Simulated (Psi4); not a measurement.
# BCl3 (boron trichloride): r2SCAN/def2-SVPD

Aim: the vertical ionisation energy of BCl3 (boron trichloride) at r2SCAN/def2-SVPD, from 2 runs. 

Program for the calculation: Psi4 1.11.

1 further run of the same task is left out (set aside as unsound or not needed).

**What is known from experiment.**

Boron trichloride is a planar, trigonal molecule (D₃h) in which three equal B–Cl σ bonds are supplemented by π donation from chlorine into the otherwise empty boron p orbital.

The bond length from gas electron diffraction is 1.742 Å [6]. An older compiled value, 1.72 ± 0.01 Å [5], is short against the modern distance of about 1.74 Å, and the diffraction value is to be preferred. Being averaged over vibration, the latter exceeds the equilibrium distance by some thousandths of an ångström, which matters at the precision quoted.

The π system and the chlorine lone pairs appear in compiled ultraviolet photoelectron data for the gas. The first ionisation, from the in-plane lone-pair orbital 1a₂′, has an adiabatic energy of 11.64 ± 0.02 eV and a vertical energy of 11.73 ± 0.01 eV [4]. For the band assigned to 1e″, the out-of-plane lone pairs, the corresponding energies are 12.19 ± 0.04 and 12.39 ± 0.02 eV [4]; this assignment is disputed, and another study gives the band to the in-plane orbital 3e′. The π-bonding orbital 1a₂″ follows at 14.22 ± 0.02 eV adiabatic and 14.42 ± 0.01 eV vertical [4]. The vertical energies are the ones to set beside a calculation that keeps the cation at the neutral geometry; the adiabatic ones call for a relaxed cation.

The strength of the bonds is reflected in the enthalpy of formation of the gas from the elements, compiled as −96.5 kcal/mol at 298 K [1, 2]. The value of −403.76 kJ/mol in another reference work [3] is the same figure in other units, so the three entries are best counted as one.

Sources

[1] a printed reference work, on thermochemical data for barium, beryllium, bismuth, boron compounds
[2] a printed reference work, on standard thermodynamic properties of inorganic and organic compounds
[3] a printed reference work, on standard thermodynamic data of inorganic and organic substances
[4] a printed reference work, on ultraviolet photoelectron ionization energies of small molecules
[5] a printed reference work, on bond lengths and angles of inorganic molecules
[6] a printed reference work, on gas-phase structures of small inorganic molecules

The runs below aren't set against these values.

## (1) The structure to begin with

BCl3: 4 atoms, total charge 0, spin state singlet. SMILES: `ClB(Cl)Cl`. The shape is that of a GFN2-xTB optimisation.

Bond lengths: B1–Cl2 1.722 Å, B1–Cl3 1.723 Å, B1–Cl4 1.724 Å. Angles: Cl2–B1–Cl3 120.0°, Cl2–B1–Cl4 120.0°, Cl3–B1–Cl4 120.0°.

## (2) Energy and gradient at r2SCAN/def2-SVPD

Contents of job.dat:

```
memory 1600 MB

molecule m {
  0 1
  B
  Cl 1 r2
  Cl 1 r3 2 a3
  Cl 1 r4 2 a4 3 d4

  r2 = 1.721874
  r3 = 1.722801
  a3 = 120.02893
  r4 = 1.723984
  a4 = 119.996
  d4 = 179.38103
  symmetry c1
}

set basis def2-SVPD
set puream true
set e_convergence 1e-09
set d_convergence 1e-08
set scf_type pk
set dft_radial_points 99
set dft_spherical_points 590

result, w = gradient('r2scan', return_wfn=True)
oeprop(w, 'DIPOLE', 'QUADRUPOLE', 'MULLIKEN_CHARGES')
print_variables()
```

The run is started by

```console
$ psi4 -n 1 job.dat job.out
```

job.out:

```text
[...]
  Running in c1 symmetry.
[...]
  Nuclear repulsion =  232.068637666342681
[...]
  Multiplicity = 1
[...]
  Nalpha       = 28
  Nbeta        = 28
[...]
    Number of basis functions: 101
[...]
   @RKS iter   1: -1404.96933634758420    1.78980e-01   3.55170e-03 DIIS/ADIIS
[...]
   @RKS iter  10: -1405.04007494058123   -1.54614e-11   7.56029e-10 DIIS
[...]
    Orbital Energies [Eh]
    ---------------------
    Doubly Occupied:
       1A   -101.208748     2A   -101.208620     3A   -101.208450
       4A     -9.407142     5A     -9.407002     6A     -9.406817
       7A     -7.155606     8A     -7.155470     9A     -7.155292
      10A     -7.150297    11A     -7.150158    12A     -7.149972
      13A     -7.148001    14A     -7.147864    15A     -7.147681
      16A     -6.789175    17A     -0.868776    18A     -0.817013
      19A     -0.816697    20A     -0.507186    21A     -0.441811
      22A     -0.441685    23A     -0.395289    24A     -0.333872
      25A     -0.333796    26A     -0.330446    27A     -0.330242
      28A     -0.297515
[...]
  @RKS Final Energy: -1405.04007494058123
   => Energetics <=
    Nuclear Repulsion Energy =            232.0686376663426813
    One-Electron Energy =               -2400.1596151866765467
    Two-Electron Energy =                 851.7673659637302990
    DFT Exchange-Correlation Energy =     -88.7164633839774979
    Empirical Dispersion Energy =           0.0000000000000000
    VV10 Nonlocal Energy =                  0.0000000000000000
    Total Energy =                      -1405.0400749405812348
[...]
  -Total Gradient:
     Atom            X                  Y                   Z
    ------   -----------------  -----------------  -----------------
       1       -0.000682732142     0.000443614051     0.000660516160
       2        0.000281666057    -0.000004206936    -0.015026464120
       3        0.000280156757    -0.012637130382     0.007305257591
       4        0.000145403553     0.012201917392     0.007061624613
[...]
 Multipole Moments:
 ------------------------------------------------------------------------------------
     Multipole            Electronic (a.u.)      Nuclear  (a.u.)        Total (a.u.)
 ------------------------------------------------------------------------------------
 L = 1.  Multiply by 2.5417464519 to convert [e a0] to [Debye]
 Dipole X            :         -0.0054166            0.0032380           -0.0021787
 Dipole Y            :          0.0024917           -0.0002876            0.0022040
 Dipole Z            :          0.0037070           -0.0004351            0.0032719
 Magnitude           :                                                    0.0045066
 L = 2.  Multiply by 1.3450342976 to convert [e a0^2] to [Debye ang]
 Quadrupole XX       :        -31.5244734            0.0109994          -31.5134739
 Quadrupole XY       :          1.4654229           -1.4614906            0.0039322
[...]
  Mulliken Charges: (a.u.)
   Center  Symbol    Alpha    Beta     Spin     Total
       1     B     1.84480  1.84480  0.00000  1.31040
       2    CL     8.71795  8.71795  0.00000 -0.43589
       3    CL     8.71836  8.71836  0.00000 -0.43672
       4    CL     8.71889  8.71889  0.00000 -0.43778
   Total alpha = 28.00000, Total beta = 28.00000, Total charge =  0.00000
  Variable Map:
  ----------------------------------------------------------------------------
  "CURRENT ENERGY"              =>   -1405.040074940581
  "CURRENT REFERENCE ENERGY"    =>   -1405.040074940581
[...]
```

Wall time 18 s (1 thread of Intel Xeon 6975P-C (Granite Rapids), shared host); peak memory 0.76 GiB.

## (3) The doublet cation: the energy at U-r2SCAN/def2-SVPD

Contents of calc.inp:

```
memory 1.6 GB

molecule molecule1 {
  1 2
  B
  Cl 1 R2
  Cl 1 R3 2 A3
  Cl 1 R4 2 A4 3 D4

  R2 = 1.721874
  R3 = 1.722801
  A3 = 120.02893
  R4 = 1.723984
  A4 = 119.996
  D4 = 179.38103
  symmetry c1
  no_reorient
  no_com
}

set reference uks
set puream true
set e_convergence 1e-09
set d_convergence 1e-08
set scf_type pk
set dft_radial_points 99
set dft_spherical_points 590
set maxiter 200

result = energy('r2scan/def2-SVPD')
```

The run is started by

```console
$ psi4 -i calc.inp -o calc.out -n 1
```

calc.out:

```text
[...]
  Running in c1 symmetry.
[...]
  Nuclear repulsion =  232.068637666342653
[...]
  Multiplicity = 2
[...]
  Nalpha       = 28
  Nbeta        = 27
[...]
    Number of basis functions: 101
[...]
   @UKS iter   1: -1404.60205870360187    5.46257e-01   2.29950e-03 ADIIS/DIIS
[...]
   @UKS iter  12: -1404.63050291550417   -5.29781e-11   7.38488e-09 DIIS
[...]
   @S^2 Observed:                7.527336938E-01
[...]
    Orbital Energies [Eh]
    ---------------------
    Alpha Occupied:
       1A   -101.473764     2A   -101.473700     3A   -101.473615
       4A     -9.668517     5A     -9.668484     6A     -9.668450
       7A     -7.416194     8A     -7.416134     9A     -7.416085
      10A     -7.415620    11A     -7.415588    12A     -7.415558
      13A     -7.409554    14A     -7.409532    15A     -7.409511
      16A     -7.023603    17A     -1.118738    18A     -1.069507
      19A     -1.069399    20A     -0.745557    21A     -0.683616
      22A     -0.683586    23A     -0.627599    24A     -0.588161
      25A     -0.588051    26A     -0.566160    27A     -0.566126
      28A     -0.558439
    Alpha Virtual:
[...]
  @UKS Final Energy: -1404.63050291550417
   => Energetics <=
    Nuclear Repulsion Energy =            232.0686376663426529
    One-Electron Energy =               -2386.0725403054102571
    Two-Electron Energy =                 837.7183635437586418
    DFT Exchange-Correlation Energy =     -88.3449638201951046
    Empirical Dispersion Energy =           0.0000000000000000
    VV10 Nonlocal Energy =                  0.0000000000000000
    Total Energy =                      -1404.6305029155041666
[...]
 Multipole Moments:
 ------------------------------------------------------------------------------------
     Multipole            Electronic (a.u.)      Nuclear  (a.u.)        Total (a.u.)
 ------------------------------------------------------------------------------------
 L = 1.  Multiply by 2.5417464519 to convert [e a0] to [Debye]
 Dipole X            :         -0.0056471            0.0032380           -0.0024091
 Dipole Y            :          0.0004002           -0.0002876            0.0001126
 Dipole Z            :          0.0006307           -0.0004351            0.0001956
 Magnitude           :                                                    0.0024197
[...]
```

Run time: 24 s. Hardware: 1 thread of Intel Xeon 6975P-C (Granite Rapids), shared host; peak memory 0.75 GiB.

## (4) What came out

At r2SCAN/def2-SVPD:

| quantity | value |
| --- | --- |
| singlet BCl3: total energy | -1405.04007 Eh |
| singlet BCl3: dipole moment | 0.01 D |
| singlet BCl3: HOMO energy | -8.10 eV |
| singlet BCl3: LUMO energy | -2.37 eV |
| singlet BCl3: HOMO–LUMO gap | 5.73 eV |
| singlet BCl3: largest force on an atom | 0.773 eV/Å |
| doublet cation: total energy | -1404.63050 Eh |
| doublet cation: HOMO energy (highest over α and β) | -15.19 eV |
| doublet cation: LUMO energy (lowest over α and β) | -14.20 eV |
| doublet cation: ⟨S²⟩ | 0.753 |
| vertical ionisation energy (to the doublet cation) | 11.145 eV |

**Reading.** The vertical ionisation energy comes to 11.15 eV (257 kcal/mol). The largest force (singlet BCl3) is 0.77 eV/Å: the shape isn't a stationary point for this species at this level. −ε(HOMO) before ionisation, 8.10 eV, is 3.05 eV below this ionisation energy.
